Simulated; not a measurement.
# Y: the cost of one run

Computed with an electronic-structure code (DFT PBE, scalar-relativistic, plane waves, PAW, unless a step's input says otherwise).

4 further runs of the same task are left out: 1 that didn't finish, 3 set aside as unsound or not needed.

## (1) The starting structure

It takes space group P6_3/mmc (No. 194, hexagonal). The conventional cell has a = 3.656 Å, b = 3.656 Å, c = 5.675 Å, α = 90.00°, β = 90.00°, γ = 120.00°. Y (site symmetry -6m2) is surrounded by 12 Y at 3.54 to 3.66 Å.

Coordinates:

```
Y
1.0
     3.65629    0.00000    0.00000
    -1.82814    3.16644    0.00000
     0.00000    0.00000    5.67498
Y
2
Direct
  0.33333 0.66667 0.25000
  0.66667 0.33333 0.75000
```

It is the result of an earlier relaxation at this level (volume 32.85 Å³/atom; gap on the mesh: none (metal)).

The other end member, Ga, comes from an earlier run at this level (2 atoms, E(σ→0) -7565.9767 eV, gap none (metal)).

## (2) The supercell

The supercell (0 0 1; 2 2 0; -2 0 0, in the relaxed cell's vectors) has 8 atoms and 8 Y sites. Mesh and smearing are the same for all, so that energies can be compared.

## (3) End member Y in the supercell

input.yaml reads:

```yaml
crystal:
  lattice:
    - [0.0, 0.0, 5.674981341]
    - [3.6562893355, 6.3328788962, 0.0]
    - [-7.3125786709, 1.0e-10, 0.0]
  atoms:
    - { symbol: "Y", position: [0.25, 0.3333333333, 0.6666666667] }
    - { symbol: "Y", position: [0.25, 0.3333333333, 0.1666666667] }
    - { symbol: "Y", position: [0.25, 0.8333333333, 0.6666666667] }
    - { symbol: "Y", position: [0.25, 0.8333333333, 0.1666666667] }
    - { symbol: "Y", position: [0.75, 0.1666666667, 0.3333333333] }
    - { symbol: "Y", position: [0.75, 0.1666666667, 0.8333333333] }
    - { symbol: "Y", position: [0.75, 0.6666666667, 0.3333333333] }
    - { symbol: "Y", position: [0.75, 0.6666666667, 0.8333333333] }
basis:
  ecutwfc: 420
kpoints:
  mp_grid: { grid: [8, 6, 6] }
hamiltonian:
  xc: pbe
scf:
  occupations: { method: gaussian, width: 0.1 }
output:
  forces: true
  stress: true
  eigenvalues: true
relax:
  adjacent_minimum: "off"
  f_tol: 0.015
  max_steps: 60
  cell: { stress_tol: 0.15 }
```

On the command line:

```bash
$ dft run input.yaml --threads 1 --pin off --max-ram 2560MiB --backend cpu --events-out ev --progress --plain --runs-dir out
```

Q: Estimate wall time and peak memory on 1 thread of Arm Neoverse V1, shared host.

About 60 s, with a peak of 0.66 GiB.
